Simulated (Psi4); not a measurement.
# ClF (chlorine monofluoride): MP2/6-311+G(d,p) (density fitting with cc-pvdz-jkfit, density fitting for correlation, sweep point 2)

We compute a geometry optimisation of ClF (chlorine monofluoride). 

Program for the calculation: Psi4 1.11.

4 further runs of the same task are left out: 1 that didn't finish, 3 set aside as unsound or not needed.

**Experimental background.**

These values for the free ClF molecule come from reference works and suit a general check of a calculation better than a fine test.

The equilibrium Cl–F distance is given as $1.63$ Å [4], and a second compilation has $1.6281$ Å [5]. The two agree on rounding, and the equilibrium distance can be set directly beside a computed energy minimum.

For the bond dissociation energy, the compiled values are $61.0$ kcal/mol at 298 K [1], $60.5$ kcal/mol [2] and $60.3$ kcal/mol [3], a span of $0.7$ kcal/mol. A static bond energy computed without spin-orbit coupling lies above the 0 K dissociation energy by roughly 2 kcal/mol, about half of it zero-point energy and half the spin-orbit lowering of the free atoms, while the 298 K enthalpy is itself roughly 1 kcal/mol above the 0 K value.

The formation enthalpies agree less well. At 298 K one compilation gives $-13.5$ kcal/mol [10] and another $-50.3$ kJ/mol [11], or about $-12$ kcal/mol; an old value for 0 K is $-12.12 \pm 0.6$ kcal/mol [9]. The quantity hardly changes between these temperatures, so all three can be compared. Taken with the well-known enthalpies of the free atoms, the 298 K bond energy implies about $-13$ kcal/mol, which favours the more negative figure; the other two are doubtful.

The dipole moment is $0.88$ D [4] or $0.89$ D [6], which tests the magnitude of a computed dipole to about a hundredth of a debye.

The quadrupole coupling constant $eqQ$ of $^{35}$Cl is $-146.0$ MHz [8], and the same magnitude appears unsigned in another compilation [7]. A computed field gradient at chlorine must first be converted with a nuclear quadrupole moment, whose adopted value affects the comparison.

Sources

[1] a printed reference work, on bond dissociation energies of gaseous molecules
[2] a printed reference work, on bond properties of heteronuclear diatomic molecules
[3] a printed reference work, on bond lengths and energies of heteronuclear diatomics
[4] a printed reference work, on bond lengths and dipole moments of small molecules
[5] a printed reference work, on bond force constants and lengths of diatomic molecules
[6] a printed reference work, on preparation and properties of halogen fluorides
[7] a printed reference work, on nuclear quadrupole coupling in diatomic halides
[8] a printed reference work, on nuclear quadrupole coupling constants in molecules
[9] a printed reference work, on enthalpies of formation of small gas molecules
[10] a printed reference work, on thermodynamic properties of gaseous interhalogen compounds
[11] a printed reference work, on standard thermodynamic properties of inorganic substances

This is context; the session makes no direct comparison.

### 1 The molecule

The species is ClF (2 atoms), meant as a singlet with charge 0. SMILES: `FCl`. The coordinates come from a GFN2-xTB relaxation. The run starts from this shape.

Bond lengths: F1–Cl2 1.682 Å.

### 2 A geometry optimisation at MP2/6-311+G(d,p) (density fitting with cc-pvdz-jkfit, density fitting for correlation, sweep point 2)

Contents of input.dat:

```
memory 1600 mb

molecule mol {
  0 1
  F      0.000000     0.000000     0.000000
  Cl     0.000000     0.000000     1.682250
  units angstrom
  symmetry c1
}

set basis 6-311+G**
set puream true
set scf_type df
set num_frozen_docc 6
set df_basis_scf cc-pvdz-jkfit
set g_convergence gau_tight
set geom_maxiter 50

e = opt("mp2")
```

The run is started by

```
$ psi4 input.dat output.dat -n 1
```

output.dat:

```text
[...]
  Running in c1 symmetry.
[...]
  Nuclear repulsion =   48.128466775158280
[...]
  Multiplicity = 1
[...]
  Nalpha       = 13
  Nbeta        = 13
[...]
    Number of basis functions: 52
[...]
   @DF-RHF iter   1:  -558.84859916037965   -3.97641e-01   4.73280e-03 DIIS/ADIIS
[...]
   @DF-RHF iter   8:  -558.87237818696906    3.41061e-13   3.03580e-11 DIIS
[...]
    Orbital Energies [Eh]
    ---------------------
    Doubly Occupied:
       1A   -104.943820     2A    -26.359974     3A    -10.663258
       4A     -8.132106     5A     -8.126659     6A     -8.126659
       7A     -1.629335     8A     -1.113408     9A     -0.718964
      10A     -0.718964    11A     -0.687504    12A     -0.503901
      13A     -0.503901
[...]
  @DF-RHF Final Energy:  -558.87237818696906
   => Energetics <=
    Nuclear Repulsion Energy =             48.3925262965172962
    One-Electron Energy =                -870.0729066439230337
    Two-Electron Energy =                 262.8080021604366721
    Total Energy =                       -558.8723781869690583
[...]
 Multipole Moments:
 ------------------------------------------------------------------------------------
     Multipole            Electronic (a.u.)      Nuclear  (a.u.)        Total (a.u.)
 ------------------------------------------------------------------------------------
 L = 1.  Multiply by 2.5417464519 to convert [e a0] to [Debye]
 Dipole X            :         -0.0000000            0.0000000           -0.0000000
 Dipole Y            :          0.0000000            0.0000000            0.0000000
 Dipole Z            :          0.1286383            0.4835085            0.6121468
 Magnitude           :                                                    0.6121468
[...]
  -Total Gradient:
     Atom            X                  Y                   Z
    ------   -----------------  -----------------  -----------------
       1        0.000000000000    -0.000000000000    -0.000000993287
       2       -0.000000000000     0.000000000000     0.000000993283
[...]
    Final optimized geometry and variables:
    Molecular point group: c1
    Full point group: C_inf_v
    Geometry (in Angstrom), charge = 0, multiplicity = 1:
    F            0.000000000000     0.000000000000    -1.084089946498
    CL           0.000000000000     0.000000000000     0.588980658174
    Psi4 run time: 0:00:02.62
[...]
```

Standard output:

```text
Optimizer: Optimization complete!
```

It took 3.9 s on 1 thread of Intel Xeon Platinum 8375C at 2.90GHz (Ice Lake), shared host; peak memory 0.22 GiB.

Step by step:

```tsv
step	energy from the first frame kept (eV)	largest force (eV/Å)
0	0.0000	0.2177
1	-0.0009	0.0796
2	-0.0010	0.0020
3	-0.0010	0.0001
```

After the run. Bond lengths: F1–Cl2 1.673 Å.

### 3 Outcome

At MP2/6-311+G** (density fitting with cc-pvdz-jkfit, density fitting for correlation, sweep point 2), 6 core orbitals frozen:

```
                                   quantity          value
                    total energy at the end  -559.22563 Eh
correlation energy (6 core orbitals frozen)     -353.3 mEh
                                bond length        1.673 Å
```

What this shows: At the final geometry: Bond lengths: F1–Cl2 1.673 Å. The optimisation took 4 steps and changed the energy by -0.001 eV.
